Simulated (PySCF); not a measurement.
# One shape, several levels: HI (hydrogen iodide)

Aim: a comparison of 3 runs (HF/STO-3G, CAM-B3LYP/def2-SVP, TPSSh/6-311G**) of HI (hydrogen iodide). The job is set up through a Python script.

The calculation is run with PySCF 2.14.0.

**Experimental background.**

Hydrogen iodide is a heteronuclear diatomic molecule, described here as a gas by values taken from reference works.

The equilibrium H–I distance from microwave spectroscopy is $1.6090$ Å [9]. Other compilations give $1.608$ Å for the vapour [8] and $1.61$ Å, the latter resting mainly on molecular spectroscopy [7].

Infrared spectroscopy of the vapour places the H–I stretch at $2230\ \mathrm{cm^{-1}}$ [8]. The harmonic stretching constant, from a compilation of 1950, is $2309.53\ \mathrm{cm^{-1}}$ [15]. These are different quantities: anharmonicity puts the observed transition about $80\ \mathrm{cm^{-1}}$ below the harmonic constant, and it is the latter that corresponds to a frequency obtained from the curvature of the potential at its minimum.

For dissociation into gaseous hydrogen and iodine atoms at $298$ K, compiled thermochemical data give $71.3\ \mathrm{kcal\,mol^{-1}}$ [1]. A bond enthalpy at the same temperature, compiled from spectroscopic or mass-spectrometric work, is $71.4 \pm 0.2\ \mathrm{kcal\,mol^{-1}}$ [2], and a further tabulated bond energy is $70.5\ \mathrm{kcal\,mol^{-1}}$ [3]. Relative to a static well depth computed without spin–orbit coupling, the dissociation enthalpy at $298$ K is lowered by roughly $7\ \mathrm{kcal\,mol^{-1}}$ through the spin–orbit stabilisation of the free iodine atom and by roughly $3\ \mathrm{kcal\,mol^{-1}}$ through zero-point motion, while thermal terms raise it by roughly $1\ \mathrm{kcal\,mol^{-1}}$.

The enthalpy of formation of the gas from the elements, with solid iodine as the reference state, is positive. Values at $298$ K are $25.94\ \mathrm{kJ\,mol^{-1}}$ [4] and $25.9\ \mathrm{kJ\,mol^{-1}}$ [5]; another compilation gives a standard value of $26.50 \pm 0.1\ \mathrm{kJ\,mol^{-1}}$ [6]. The difference of about $0.6\ \mathrm{kJ\,mol^{-1}}$ exceeds the uncertainty quoted with the last figure, which is the one to prefer; the two lower values are outdated.

The electric dipole moment is small, with listed magnitudes of $0.45$ D [10] and $0.44$ D [12]. A value in SI units, $1.47 \times 10^{-30}\ \mathrm{C\,m}$ [11], also corresponds to $0.44$ D.

The mean polarisability, expressed as a volume, is $5.45$ Å$^3$ in one compilation [11] and $5.40$ Å$^3$ in an older one [13]. Molar refraction gives $5.12$ Å$^3$ [14], an older value that is somewhat low.

In the deuterated molecule DI, the nuclear quadrupole coupling of $^{127}\mathrm{I}$ has an absolute value of $1823$ MHz [16].

Sources

[1] a printed reference work, on bond dissociation energies of gaseous molecules
[2] a printed reference work, on ionic radii and diatomic bond strengths tables
[3] a printed reference work, on bond properties of heteronuclear diatomic molecules
[4] a printed reference work, on standard thermodynamic data of elements and compounds
[5] a printed reference work, on standard enthalpies of formation of common compounds
[6] a printed reference work, on standard thermodynamic data of inorganic substances
[7] a printed reference work, on bond energies and bond lengths of simple molecules
[8] a printed reference work, on XH stretching frequencies of simple hydrides
[9] a printed reference work, on bond lengths and angles of gas-phase inorganic molecules
[10] a printed reference work, on molecular shape, bond polarity and dipole moments
[11] a printed reference work, on molecular dipole moments, polarizabilities and electron affinities
[12] a printed reference work, on bond lengths and dipole moments of small molecules
[13] a printed reference work, on heats of formation and intermolecular forces of molecules
[14] a printed reference work, on dipole moments and polarizabilities of small molecules
[15] a printed reference work, on vibrational spectra and constants of diatomic molecules
[16] a printed reference work, on nuclear quadrupole coupling in diatomic halides

This is context; the session makes no direct comparison.

## (1) Starting point

HI: 2 atoms, total charge 0, spin state singlet. As SMILES, `I`. The shape is that of a PBE0-D4/def2-TZVP optimisation.

Bond lengths: I1–H2 1.610 Å.

## (2) Energy and forces at HF/STO-3G (run 1)

input.xyz reads:

```xyz
2
HI
I     -0.683900     0.245800    -0.346200
H      0.683900    -0.245800     0.346200
```

input.py reads:

```python
import pyscf.grad
from pyscf import gto

system = gto.Mole()
system.atom = 'input.xyz'
system.basis = 'sto-3g'
system.verbose = 4
system.max_memory = 1860
system.build()

calc0 = system.RHF()
calc0.conv_tol = 1e-10
calc0.kernel()
if not calc0.converged:
    calc0 = calc0.newton().run(calc0.mo_coeff, calc0.mo_occ)

energy = calc0.e_tot
print(f'total energy: {energy:.8f} hartree')
grad = calc0.Gradients().kernel()
dip = calc0.dip_moment()
pop, q = calc0.mulliken_pop()
```

Command:

```
$ OMP_NUM_THREADS=1 python input.py
```

Log:

```text
PySCF version 2.14.0

[INPUT] num. atoms = 2
[INPUT] num. electrons = 54
[INPUT] charge = 0
[INPUT] spin (= nelec alpha-beta = 2S) = 0
[INPUT] symmetry False subgroup None
[INPUT] Mole.unit = angstrom
[INPUT] Symbol           X                Y                Z      unit          X                Y                Z       unit  Magmom
[INPUT]  1 I     -0.683900000000   0.245800000000  -0.346200000000 AA   -1.292383696590   0.464494681418  -0.654223184324 Bohr   0.0
[INPUT]  2 H      0.683900000000  -0.245800000000   0.346200000000 AA    1.292383696590  -0.464494681418   0.654223184324 Bohr   0.0

nuclear repulsion = 17.4205724771709
number of shells = 12
number of NR pGTOs = 84
number of NR cGTOs = 28
basis = sto-3g
ecp = {}

******** <class 'pyscf.scf.hf.RHF'> ********
method = RHF
initial guess = minao
damping factor = 0
level_shift factor = 0
DIIS = <class 'pyscf.scf.diis.CDIIS'>
diis_start_cycle = 1
diis_space = 8
diis_damp = 0
SCF conv_tol = 1e-10
SCF conv_tol_grad = None
SCF max_cycles = 50
direct_scf = True
direct_scf_tol = 1e-13
Set gradient conv threshold to 1e-05
Initial guess from minao.
init E= -6828.9755201988
  HOMO = -0.612469973690657  LUMO = -0.0118907621994321  gap/eV = 16.34259
cycle= 1 E= -6851.20713859341  delta_E= -22.2  |g|= 0.279  |ddm|= 1.44
  HOMO = -0.262640002434481  LUMO = 0.293143591764153  gap/eV = 15.12364
cycle= 2 E= -6851.25444135636  delta_E= -0.0473  |g|= 0.0208  |ddm|= 0.693
  HOMO = -0.292665021482394  LUMO = 0.338033091907541  gap/eV = 17.16217
cycle= 3 E= -6851.25468377078  delta_E= -0.000242  |g|= 0.00219  |ddm|= 0.0434
  HOMO = -0.292764039886716  LUMO = 0.337168470382562  gap/eV = 17.14134
cycle= 4 E= -6851.25468671109  delta_E= -2.94e-06  |g|= 8.33e-05  |ddm|= 0.00636
  HOMO = -0.29275546346283  LUMO = 0.337270967998163  gap/eV = 17.14389
cycle= 5 E= -6851.25468671506  delta_E= -3.97e-09  |g|= 1.9e-06  |ddm|= 0.000242
  HOMO = -0.292754933622745  LUMO = 0.337266541043045  gap/eV = 17.14376
cycle= 6 E= -6851.25468671506  delta_E= 3.64e-12  |g|= 1.72e-07  |ddm|= 2.84e-06
  HOMO = -0.292754937271062  LUMO = 0.337266698964099  gap/eV = 17.14376
Extra cycle  E= -6851.25468671506  delta_E= -9.09e-13  |g|= 2.93e-08  |ddm|= 2.11e-07
converged SCF energy = -6851.25468671506
total energy: -6851.25468672 hartree

******** <class 'pyscf.grad.rhf.Gradients'> for <class 'pyscf.scf.hf.RHF'> ********
unit = Eh/Bohr
--------------- RHF gradients ---------------
         x                y                z
0 I    -0.0060308062     0.0021675277    -0.0030528807
1 H     0.0060308062    -0.0021675277     0.0030528807
----------------------------------------------
Dipole moment(X, Y, Z, Debye):  1.13259, -0.40706,  0.57333
 ** Mulliken pop  **
pop of  0 I 1s            2.00000
pop of  0 I 2s            1.99995
pop of  0 I 3s            1.99970
pop of  0 I 4s            2.00054
pop of  0 I 5s            1.90817
pop of  0 I 2px           2.00005
pop of  0 I 2py           2.00001
pop of  0 I 2pz           2.00001
pop of  0 I 3px           1.99899
pop of  0 I 3py           1.99987
pop of  0 I 3pz           1.99974
pop of  0 I 4px           1.99865
pop of  0 I 4py           1.99983
pop of  0 I 4pz           1.99965
pop of  0 I 5px           1.33307
pop of  0 I 5py           1.91385
pop of  0 I 5pz           1.82910
pop of  0 I 3dxy          1.99997
pop of  0 I 3dyz          1.99999
pop of  0 I 3dz^2         1.99999
pop of  0 I 3dxz          1.99994
pop of  0 I 3dx2-y2       1.99995
pop of  0 I 4dxy          1.99918
pop of  0 I 4dyz          1.99979
pop of  0 I 4dz^2         1.99980
pop of  0 I 4dxz          1.99837
pop of  0 I 4dx2-y2       1.99880
pop of  1 H 1s            1.02305
 ** Mulliken atomic charges  **
charge of    0I =      0.02305
charge of    1H =     -0.02305
```

Run time: 0.89 s. Hardware: 1 thread of Intel Xeon 6975P-C (Granite Rapids), shared host; peak memory 0.12 GiB.

## (3) Energy and forces at CAM-B3LYP/def2-SVP (core potential) (run 2)

run.py reads:

```python
from pyscf import gto, dft

mol = gto.Mole()
mol.atom = 'I -0.683900 0.245800 -0.346200; H 0.683900 -0.245800 0.346200'
mol.basis = 'def2-svp'
mol.spin = 0
mol.verbose = 4
mol.max_memory = 1860
mol.ecp = {'I': 'def2-svp'}
mol.charge = 0
mol.build()

calc0 = dft.RKS(mol)
calc0.xc = 'cam-b3lyp'
calc0.conv_tol = 1e-10
calc0.grids.level = 5
calc0.kernel()
if not calc0.converged:
    calc0 = calc0.newton().run(calc0.mo_coeff, calc0.mo_occ)

etot = calc0.e_tot
print('Final energy', etot)
grad = calc0.nuc_grad_method().kernel()
calc0.analyze()
```

Command:

```
$ OMP_NUM_THREADS=1 python run.py
```

Log:

```text
PySCF version 2.14.0

[INPUT] num. atoms = 2
[INPUT] num. electrons = 26
[INPUT] charge = 0
[INPUT] spin (= nelec alpha-beta = 2S) = 0
[INPUT] symmetry False subgroup None
[INPUT] Mole.unit = angstrom
[INPUT] Symbol           X                Y                Z      unit          X                Y                Z       unit  Magmom
[INPUT]  1 I     -0.683900000000   0.245800000000  -0.346200000000 AA   -1.292383696590   0.464494681418  -0.654223184324 Bohr   0.0
[INPUT]  2 H      0.683900000000  -0.245800000000   0.346200000000 AA    1.292383696590  -0.464494681418   0.654223184324 Bohr   0.0

nuclear repulsion = 8.21725116847682
number of shells = 13
number of NR pGTOs = 68
number of NR cGTOs = 31
basis = def2-svp
ecp = {'I': 'def2-svp'}

[... 64 lines left out ...]
Nuclear Repulsion Energy =               8.217251168476823
[... 3 lines left out ...]
DFT Exchange-Correlation Energy =      -22.575375348193404
[... 5 lines left out ...]
MO #4   energy= -4.93873536894491  occ= 2
[... 3 lines left out ...]
MO #8   energy= -1.98263474092297  occ= 2
[... 3 lines left out ...]
MO #12  energy= -0.333280854305328 occ= 2
[... 3 lines left out ...]
MO #16  energy= 0.366410014899777  occ= 0
[... 3 lines left out ...]
MO #20  energy= 0.454978069867587  occ= 0
[... 3 lines left out ...]
MO #24  energy= 0.782603222638429  occ= 0
[... 3 lines left out ...]
MO #28  energy= 18.599268187468    occ= 0
MO #29  energy= 18.5992681906159   occ= 0
MO #30  energy= 19.0307455943761   occ= 0
MO #31  energy= 55.8061205272702   occ= 0
 ** Mulliken pop on meta-lowdin orthogonal AOs  **
 ** Mulliken pop  **
pop of  0 I 4s            1.78318
pop of  0 I 5s            1.92377
pop of  0 I 6s            0.09747
pop of  0 I 7s            0.17238
pop of  0 I 4px           0.03059
pop of  0 I 4py           0.41158
pop of  0 I 4pz           0.42049
pop of  0 I 5px           1.81363
pop of  0 I 5py           1.61020
pop of  0 I 5pz           1.61400
pop of  0 I 6px           0.27254
pop of  0 I 6py           0.89350
pop of  0 I 6pz           1.81298
pop of  0 I 7px           1.58999
pop of  0 I 7py           0.02652
pop of  0 I 7pz           0.00368
pop of  0 I 4dxy          1.75853
pop of  0 I 4dyz          1.75819
pop of  0 I 4dz^2         1.76268
pop of  0 I 4dxz          1.76132
pop of  0 I 4dx2-y2       1.99888
pop of  0 I 5dxy          0.23681
pop of  0 I 5dyz          0.23551
pop of  0 I 5dz^2         0.21110
pop of  0 I 5dxz          0.21827
pop of  0 I 5dx2-y2       0.00305
pop of  1 H 1s            1.46520
pop of  1 H 2s            0.01578
pop of  1 H 2px           0.04683
pop of  1 H 2py           0.02323
pop of  1 H 2pz           0.02814
 ** Mulliken atomic charges  **
charge of    0I =      0.57917
charge of    1H =     -0.57917
Dipole moment(X, Y, Z, Debye):  0.53462, -0.19215,  0.27063
```

Wall time 2.7 s (1 thread of Intel Xeon 6975P-C (Granite Rapids), shared host); peak memory 0.36 GiB.

## (4) Energy and gradient at TPSSh/6-311G(d,p) (run 3)

run.py reads:

```python
# I
from pyscf import gto, dft

mol = gto.M(
    atom='I -0.683900 0.245800 -0.346200; H 0.683900 -0.245800 0.346200',
    max_memory=1860,
    charge=0,
    verbose=4,
    spin=0,
    basis='6-311g**',
)

mf = dft.RKS(mol)
mf.xc = 'tpssh'
mf.grids.level = 5
mf.conv_tol = 1e-10
mf.kernel()
if not mf.converged:
    mf = mf.newton().run(mf.mo_coeff, mf.mo_occ)

e_tot = mf.e_tot
print('E(%s) = %.9f' % ('TPSSH', e_tot))
grad = mf.nuc_grad_method().kernel()
dip = mf.dip_moment()
pop, q = mf.mulliken_pop()
```

Command:

```
$ OMP_NUM_THREADS=1 python run.py
```

Log:

```text
PySCF version 2.14.0

[INPUT] num. atoms = 2
[INPUT] num. electrons = 54
[INPUT] charge = 0
[INPUT] spin (= nelec alpha-beta = 2S) = 0
[INPUT] symmetry False subgroup None
[INPUT] Mole.unit = angstrom
[INPUT] Symbol           X                Y                Z      unit          X                Y                Z       unit  Magmom
[INPUT]  1 I     -0.683900000000   0.245800000000  -0.346200000000 AA   -1.292383696590   0.464494681418  -0.654223184324 Bohr   0.0
[INPUT]  2 H      0.683900000000  -0.245800000000   0.346200000000 AA    1.292383696590  -0.464494681418   0.654223184324 Bohr   0.0

nuclear repulsion = 17.4205724771709
number of shells = 28
number of NR pGTOs = 94
number of NR cGTOs = 68
basis = 6-311g**
ecp = {}

[... 50 lines left out ...]
converged SCF energy = -6919.77578637994
[... 10 lines left out ...]
Dipole moment(X, Y, Z, Debye):  0.65273, -0.23460,  0.33042
[... 32 lines left out ...]
pop of  0 I 9px           0.76638
pop of  0 I 9py           1.02787
pop of  0 I 9pz           0.98971
pop of  0 I 10px          0.29208
pop of  0 I 10py          0.52273
pop of  0 I 10pz          0.48907
pop of  0 I 3dxy          1.24326
pop of  0 I 3dyz          1.24340
pop of  0 I 3dz^2         1.24331
pop of  0 I 3dxz          1.24329
pop of  0 I 3dx2-y2       1.24329
pop of  0 I 4dxy          0.76965
pop of  0 I 4dyz          0.76961
pop of  0 I 4dz^2         0.76964
pop of  0 I 4dxz          0.76963
pop of  0 I 4dx2-y2       0.76963
pop of  0 I 5dxy          0.97742
pop of  0 I 5dyz          0.97829
pop of  0 I 5dz^2         0.97774
pop of  0 I 5dxz          0.97768
pop of  0 I 5dx2-y2       0.97764
pop of  0 I 6dxy          0.96307
pop of  0 I 6dyz          0.96206
pop of  0 I 6dz^2         0.96256
pop of  0 I 6dxz          0.96314
pop of  0 I 6dx2-y2       0.96301
pop of  0 I 7dxy          0.05147
pop of  0 I 7dyz          0.04794
pop of  0 I 7dz^2         0.04820
pop of  0 I 7dxz          0.05534
pop of  0 I 7dx2-y2       0.05325
pop of  1 H 1s            0.22062
pop of  1 H 2s            0.57064
pop of  1 H 3s            0.12063
pop of  1 H 2px           0.01389
pop of  1 H 2py           0.00671
pop of  1 H 2pz           0.00776
 ** Mulliken atomic charges  **
charge of    0I =     -0.05975
charge of    1H =      0.05975
```

Run time: 6 s. Hardware: 1 thread of Intel Xeon 6975P-C (Granite Rapids), shared host; peak memory 0.66 GiB.

## (5) The series

| run | level | core potential | integration grid | energy (Eh) | dipole moment (D) | HOMO energy (eV) | LUMO energy (eV) | wall time |
| --- | --- | --- | --- | --- | --- | --- | --- | --- |
| 1 | HF/STO-3G | – | – | -6851.254687 | 1.33 | -7.97 | 9.18 | 0.89 s |
| 2 | CAM-B3LYP/def2-SVP (core potential) | def2-svp | 5 | -298.297351 | 0.63 | -9.07 | 0.46 | 2.7 s |
| 3 | TPSSh/6-311G** | – | 5 | -6919.775786 | 0.77 | -7.37 | -1.22 | 6 s |

## (6) Summary of results

| quantity | value |
| --- | --- |
| run 3: total energy | -6919.77579 Eh |
| run 3: dipole moment | 0.77 D |
| run 3: HOMO energy | -7.37 eV |
| run 3: LUMO energy | -1.22 eV |
| run 3: HOMO–LUMO gap | 6.15 eV |
| run 3: largest force on an atom | 0.264 eV/Å |

**Reading.** The dipole moment (its size) runs from 0.63 D (CAM-B3LYP/def2-SVP) to 1.33 D (HF/STO-3G). The two ends differ in method and basis and core potential. The HOMO–LUMO gap runs from 6.15 eV (TPSSh/6-311G**) to 17.14 eV (HF/STO-3G). The two ends differ in method and basis. Totals of different functionals can't be ranked against each other. Some runs of one species differ in core potentials or relativity; totals across that change don't compare. In run 1 the basis is minimal, so the values are rough. In runs 1, 3 relativity is left out where basis or elements ask for it. All runs together took 9.6 s, the longest 6 s.
